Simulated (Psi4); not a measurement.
# One shape, several levels: Cu2 (SMILES [Cu][Cu])

Wanted: a comparison of 5 runs (HF/6-31G**, revPBE/pcseg-1, B3LYP/6-31G*, wB97X-D3(0)/aug-cc-pVDZ-DK, TPSSh-D3(BJ)/cc-pwCVTZ-DK) of Cu2. 

Program for the calculation: Psi4 1.11.

**What is known from experiment.**

The values below describe the free Cu₂ molecule and are all taken from reference works. The spectroscopic constants refer to its ¹Σg⁺ ground state.

Supersonic beam spectroscopy, applied to dimers in a jet, gives a first ionisation potential of 7.894 ± 0.015 eV [2]. A second compilation lists 7.90 eV [1], the same within that uncertainty. The jet work also gives a harmonic stretching frequency of 266.1 cm⁻¹ [2]. Compiled spectroscopic data put ωe at 266.4 cm⁻¹ [6], while another value from gas-phase spectroscopy is 264.55 cm⁻¹ [3]. These three frequencies span just under 2 cm⁻¹.

Optical spectroscopy of the gas-phase dimer gives an equilibrium bond length of 2.220 Å [2]. A compiled distance of 4.19 a.u. [7] agrees with this to within 0.01 Å. Another compilation has 2.21 Å [6], slightly below the usual 2.22 Å and possibly truncated, so 2.220 Å is the better reference.

High-temperature mass spectrometry gives a dissociation energy D₀ of 2.04 eV, corrected to 0 K with partition functions [3]. Compiled bond energies of 46 kcal/mol [4] and 45 ± 2 kcal/mol [5] correspond to about 2.0 eV, and the mass-spectrometric result lies right at the upper limit of the range quoted for the latter. A well depth Dₑ calculated with fixed nuclei should be compared with D₀ only after subtracting the zero-point energy of the stretch, about 0.02 eV.

Thermochemical tables give a standard enthalpy of formation of 484.2 kJ/mol for the gaseous dimer [8]. This is measured from solid copper, so it combines the cost of vaporising two atoms with the energy regained when they bind, and is not itself a bond energy.

Sources

[1] a printed reference work, on ionic radii, ionisation potentials and electron affinities
[2] a printed reference work, on bond lengths and energies of transition metal dimers
[3] a printed reference work, on spectroscopic constants of transition-metal dimer molecules
[4] a printed reference work, on lone pairs, electronegativity and diatomic bond energies
[5] a printed reference work, on relativistic effects in heavy metal hydrides and dimers
[6] a printed reference work, on molecular orbitals and spectroscopic parameters of dimers
[7] a printed reference work, on real-space finite-difference calculations of diatomic molecules
[8] a printed reference work, on standard thermodynamic properties of inorganic substances

This is context; the session makes no direct comparison.

## (1) The structure to begin with

Cu2 has 2 atoms, charge 0, and is taken as a singlet. As SMILES, `[Cu][Cu]`. Geometry: the measured bond length.

Bond lengths: Cu1–Cu2 2.220 Å.

## (2) Energy and gradient at HF/6-31G(d,p) (spherical functions) (run 1)

cu2.xyz

```xyz
2
Cu2
Cu     0.000000     0.000000     0.000000
Cu     0.000000     0.000000     2.219700
```

job.py

```python
import psi4

psi4.set_memory('1600 MB')
psi4.set_num_threads(1)
psi4.core.set_output_file('output.dat', False)

with open('cu2.xyz') as f:
    atoms = ''.join(f.readlines()[2:])
m = psi4.geometry('0 1\n' + atoms + 'symmetry c1')

psi4.set_options({
    'basis': '6-31G**',
    'reference': 'rhf',
    'puream': True,
    'e_convergence': 1e-09,
    'd_convergence': 1e-08,
    'scf_type': 'pk',
})

result, w = psi4.gradient('scf', return_wfn=True)
print('gradient / Eh bohr^-1')
print(result.np.round(6))
print(f'energy = {w.energy():.10f} Eh')
```

Command:

```sh
$ python job.py
```

output.dat:

```text
[...]
  Running in c1 symmetry.
[...]
  Nuclear repulsion =  200.494676836270656
[...]
  Multiplicity = 1
[...]
  Nalpha       = 29
  Nbeta        = 29
[...]
    Number of basis functions: 68
[...]
   @RHF iter   1: -3273.45651322829599   -2.80048e+00   5.77736e-02 ADIIS/DIIS
[...]
   @RHF iter  15: -3277.19064481738269    4.09273e-12   2.89915e-09 DIIS
[...]
    Orbital Energies [Eh]
    ---------------------
    Doubly Occupied:
       1A   -328.644058     2A   -328.644044     3A    -40.701513
       4A    -40.701500     5A    -35.502363     6A    -35.502353
       7A    -35.500479     8A    -35.500479     9A    -35.500475
      10A    -35.500475    11A     -4.908311    12A     -4.907418
      13A     -3.230562    14A     -3.222963    15A     -3.222254
      16A     -3.222254    17A     -3.221687    18A     -3.221687
      19A     -0.399381    20A     -0.395629    21A     -0.395629
      22A     -0.380030    23A     -0.380030    24A     -0.376625
      25A     -0.376625    26A     -0.365384    27A     -0.365384
      28A     -0.340730    29A     -0.217370
[...]
  @RHF Final Energy: -3277.19064481738269
   => Energetics <=
    Nuclear Repulsion Energy =            200.4946768362706564
    One-Electron Energy =               -4985.6752571250544861
    Two-Electron Energy =                1507.9899354714011679
    Total Energy =                      -3277.1906448173826902
[...]
 Multipole Moments:
 ------------------------------------------------------------------------------------
     Multipole            Electronic (a.u.)      Nuclear  (a.u.)        Total (a.u.)
 ------------------------------------------------------------------------------------
 L = 1.  Multiply by 2.5417464519 to convert [e a0] to [Debye]
 Dipole X            :          0.0000000            0.0000000            0.0000000
 Dipole Y            :          0.0000000            0.0000000            0.0000000
 Dipole Z            :          0.0000000            0.0000000            0.0000000
 Magnitude           :                                                    0.0000000
[...]
  -Total Gradient:
     Atom            X                  Y                   Z
    ------   -----------------  -----------------  -----------------
       1        0.000000000000    -0.000000000000    -0.012095182315
       2       -0.000000000000     0.000000000000     0.012095182314
[...]
```

The script printed:

```text
gradient / Eh bohr^-1
[[ 0.       -0.       -0.012095]
 [-0.        0.        0.012095]]
energy = -3277.1906448174 Eh
```

It took 6.3 s on 1 thread of AMD EPYC 9R14 (Zen 4), shared host; peak memory 0.24 GiB.

## (3) The charge distribution at revPBE/pcseg-1 (density fitting) (run 2)

cu2.xyz is that of step 2.

calc.py

```python
import psi4

psi4.set_memory(1600000000)
psi4.set_num_threads(1)
psi4.set_output_file('psi4.out', False)

with open('cu2.xyz') as f:
    atoms = ''.join(f.readlines()[2:])
m = psi4.geometry('0 1\n' + atoms + 'symmetry c1')

psi4.set_options({
    'scf_type': 'df',
})

result, w = psi4.energy('revpbe/pcseg-1', return_wfn=True)
psi4.oeprop(w, 'NO_OCCUPATIONS', 'WIBERG_LOWDIN_INDICES', 'MULLIKEN_CHARGES', 'LOWDIN_CHARGES', title='REVPBE')
print(f'total energy {result:.8f} hartree = {result * 27.211386:.5f} eV')
for k, v in sorted(psi4.core.scalar_variables().items()):
    print(f'{k:45s} {v:18.10f}')
```

Command:

```sh
$ python calc.py
```

psi4.out:

```text
[...]
  Running in c1 symmetry.
[...]
  Nuclear repulsion =  200.494676836270656
[...]
  Multiplicity = 1
[...]
  Nalpha       = 29
  Nbeta        = 29
[...]
    Number of basis functions: 62
[...]
   @DF-RKS iter   1: -3276.56373391311627   -7.25355e-01   4.14672e-02 DIIS/ADIIS
[...]
   @DF-RKS iter  10: -3280.48822026089965   -2.56457e-07   3.57780e-07 DIIS
[...]
  @DF-RKS Final Energy: -3280.48822026089965
   => Energetics <=
    Nuclear Repulsion Energy =            200.4946768362706564
    One-Electron Energy =               -4977.6888720416754950
    Two-Electron Energy =                1630.9673367801997301
    DFT Exchange-Correlation Energy =    -134.2613618356947143
    Empirical Dispersion Energy =           0.0000000000000000
    VV10 Nonlocal Energy =                  0.0000000000000000
    Total Energy =                      -3280.4882202608996522
[...]
 Multipole Moments:
 ------------------------------------------------------------------------------------
     Multipole            Electronic (a.u.)      Nuclear  (a.u.)        Total (a.u.)
 ------------------------------------------------------------------------------------
 L = 1.  Multiply by 2.5417464519 to convert [e a0] to [Debye]
 Dipole X            :         -0.0000000            0.0000000           -0.0000000
 Dipole Y            :         -0.0000000            0.0000000           -0.0000000
 Dipole Z            :          0.0000032            0.0000000            0.0000032
 Magnitude           :                                                    0.0000032
[...]
  Mulliken Charges: (a.u.)
   Center  Symbol    Alpha    Beta     Spin     Total
       1    CU    14.50000 14.50000  0.00000 -0.00000
       2    CU    14.50000 14.50000  0.00000  0.00000
   Total alpha = 29.00000, Total beta = 29.00000, Total charge =  0.00000
  Lowdin Charges: (a.u.)
   Center  Symbol    Alpha    Beta     Spin     Total
       1    CU    14.50000 14.50000  0.00000 -0.00000
       2    CU    14.50000 14.50000  0.00000  0.00000
  Total alpha = 29.00000, Total beta = 29.00000, Total charge =  0.00000
[...]
```

Standard output:

```text
total energy -3280.48822026 hartree = -89266.63123 eV
CURRENT ENERGY                                  -3280.4882202609
CURRENT REFERENCE ENERGY                        -3280.4882202609
DD SOLVATION ENERGY                                 0.0000000000
DFT FUNCTIONAL TOTAL ENERGY                     -3280.4882202609
DFT TOTAL ENERGY                                -3280.4882202609
DFT VV10 ENERGY                                     0.0000000000
DFT XC ENERGY                                    -134.2613618357
GRID ELECTRONS ALPHA                               28.9999979848
GRID ELECTRONS BETA                                28.9999979848
GRID ELECTRONS TOTAL                               57.9999959695
NUCLEAR REPULSION ENERGY                          200.4946768363
ONE-ELECTRON ENERGY                             -4977.6888720417
PCM POLARIZATION ENERGY                             0.0000000000
PE ENERGY                                           0.0000000000
SCF ITERATION ENERGY                            -3280.4882202609
SCF ITERATIONS                                     10.0000000000
SCF TOTAL ENERGY                                -3280.4882202609
TWO-ELECTRON ENERGY                              1630.9673367802
XC GRID RADIAL POINTS                              75.0000000000
XC GRID SPHERICAL POINTS                          302.0000000000
XC GRID TOTAL POINTS                            41966.0000000000
```

Run time: 2.4 s. Hardware: 1 thread of AMD EPYC 9R14 (Zen 4), shared host; peak memory 0.28 GiB.

Atomic charges (e):

```
atom  Löwdin  Mulliken
 Cu1  -0.000    -0.000
 Cu2  +0.000    +0.000
```

Runs 3 to 4 aren't shown in full; the table further down has their settings and results.

## (4) A single-point energy at TPSSh-D3(BJ)/cc-pwCVTZ-DK (density fitting) (run 5)

cu2.xyz is that of step 3.

calc.py

```python
import psi4

psi4.set_memory('1600 MB')
psi4.set_num_threads(1)
psi4.set_output_file('output.dat', False)

with open('cu2.xyz') as f:
    atoms = ''.join(f.readlines()[2:])
geom = psi4.geometry('0 1\n' + atoms + 'no_reorient\nno_com')

psi4.set_options(dict(reference='rks', scf_type='df'))

E = psi4.energy("tpssh-d3bj/cc-pwCVTZ-DK", molecule=geom)
print(f'total energy {E:.8f} hartree = {E * 27.211386:.5f} eV')
for k, v in sorted(psi4.core.scalar_variables().items()):
    print(f'{k:45s} {v:18.10f}')
```

Command:

```sh
$ python calc.py
```

output.dat:

```text
[...]
  Running in c2v symmetry.
[...]
  Nuclear repulsion =  200.494676836270656
[...]
  Multiplicity = 1
[...]
  Nalpha       = 29
  Nbeta        = 29
[...]
    Number of basis functions: 204
[...]
   @DF-RKS iter   1: -3260.86137167912193    1.87314e+00   6.40113e-02 ADIIS/DIIS
[...]
   @DF-RKS iter  11: -3267.31844886022054   -6.74381e-08   5.03721e-07 DIIS
[...]
    Orbital Energies [Eh]
    ---------------------
    Doubly Occupied:
       1A1  -319.176228     2A1  -319.172515     3A1   -38.242105
       4A1   -38.240794     5A1   -33.717673     6A1   -33.717655
       1B2   -33.716543     1B1   -33.716543     2B2   -33.716528
       2B1   -33.716528     7A1    -4.164385     8A1    -4.163987
       9A1    -2.699860    10A1    -2.694468     3B1    -2.692805
       3B2    -2.692805     4B1    -2.692296     4B2    -2.692296
      11A1    -0.249911     5B2    -0.232176     5B1    -0.232176
       1A2    -0.213323    12A1    -0.213314     2A2    -0.205122
      13A1    -0.205112     6B2    -0.196550     6B1    -0.196550
      14A1    -0.193868    15A1    -0.190824
[...]
  @DF-RKS Final Energy: -3267.31844886022054
   => Energetics <=
    Nuclear Repulsion Energy =            200.4946768362706564
    One-Electron Energy =               -4964.9104404908066499
    Two-Electron Energy =                1619.2589202089054652
    DFT Exchange-Correlation Energy =    -122.1602718610324416
    Empirical Dispersion Energy =          -0.0013335535578609
    VV10 Nonlocal Energy =                  0.0000000000000000
    Total Energy =                      -3267.3184488602205420
[...]
 Multipole Moments:
 ------------------------------------------------------------------------------------
     Multipole            Electronic (a.u.)      Nuclear  (a.u.)        Total (a.u.)
 ------------------------------------------------------------------------------------
 L = 1.  Multiply by 2.5417464519 to convert [e a0] to [Debye]
 Dipole X            :          0.0000000            0.0000000            0.0000000
 Dipole Y            :          0.0000000            0.0000000            0.0000000
 Dipole Z            :       -121.6440579          121.6441273            0.0000694
 Magnitude           :                                                    0.0000694
[...]
```

The script printed:

```text
total energy -3267.31844886 hartree = -88908.26350 eV
CURRENT ENERGY                                  -3267.3184488602
CURRENT REFERENCE ENERGY                        -3267.3184488602
DD SOLVATION ENERGY                                 0.0000000000
DFT FUNCTIONAL TOTAL ENERGY                     -3267.3171153067
DFT TOTAL ENERGY                                -3267.3184488602
DFT VV10 ENERGY                                     0.0000000000
DFT XC ENERGY                                    -122.1602718610
DISPERSION CORRECTION ENERGY                       -0.0013335536
GRID ELECTRONS ALPHA                               28.9999940002
GRID ELECTRONS BETA                                28.9999940002
GRID ELECTRONS TOTAL                               57.9999880003
NUCLEAR REPULSION ENERGY                          200.4946768363
ONE-ELECTRON ENERGY                             -4964.9104404908
PCM POLARIZATION ENERGY                             0.0000000000
PE ENERGY                                           0.0000000000
SCF ITERATION ENERGY                            -3267.3184488602
SCF ITERATIONS                                     11.0000000000
SCF TOTAL ENERGY                                -3267.3184488602
TPSSH-D3(BJ) DISPERSION CORRECTION ENERGY          -0.0013335536
TWO-ELECTRON ENERGY                              1619.2589202089
XC GRID RADIAL POINTS                              75.0000000000
XC GRID SPHERICAL POINTS                          302.0000000000
XC GRID TOTAL POINTS                            42978.0000000000
```

Wall time 33 s (1 thread of AMD EPYC 9R14 (Zen 4), shared host); peak memory 1.3 GiB.

## (5) All runs side by side

```
run                                               level        task  integrals  integral approximation   energy (Eh)  dipole moment (D)  HOMO energy (eV)  LUMO energy (eV)  wall time
  1                    HF/6-31G** (spherical functions)    gradient         pk                    none  -3277.190645               0.00             -5.91              0.66      6.3 s
  2                    revPBE/pcseg-1 (density fitting)  properties         df       program's default  -3280.488220               0.00             -3.95             -2.62      2.4 s
  3                  B3LYP/6-31G* (spherical functions)    gradient         pk                    none  -3280.412023               0.00             -4.19             -2.20      9.3 s
  4  wB97X-D3(0)/aug-cc-pVDZ-DK (DKH2, density fitting)  properties         df       program's default  -3309.663292               0.00             -7.97             -0.60       27 s
  5         TPSSh-D3(BJ)/cc-pwCVTZ-DK (density fitting)      energy         df       program's default  -3267.318449               0.00             -5.19             -2.30       33 s
```

## (6) Results

```
                quantity           value
     run 5: total energy  -3267.31845 Eh
    run 5: dipole moment          0.00 D
      run 5: HOMO energy        -5.19 eV
      run 5: LUMO energy        -2.30 eV
    run 5: HOMO–LUMO gap         2.90 eV
run 5: dispersion energy    -3.50 kJ/mol
```

What this shows: The HOMO–LUMO gap runs from 1.33 eV (revPBE/pcseg-1) to 7.37 eV (wB97X-D3(0)/aug-cc-pVDZ-DK). The two ends differ in method and basis and treatment of relativity. Totals of different functionals can't be ranked against each other. Some runs of one species differ in core potentials or relativity; totals across that change don't compare. In run 5 relativity is left out where basis or elements ask for it. All runs together took 79 s, the longest 33 s.
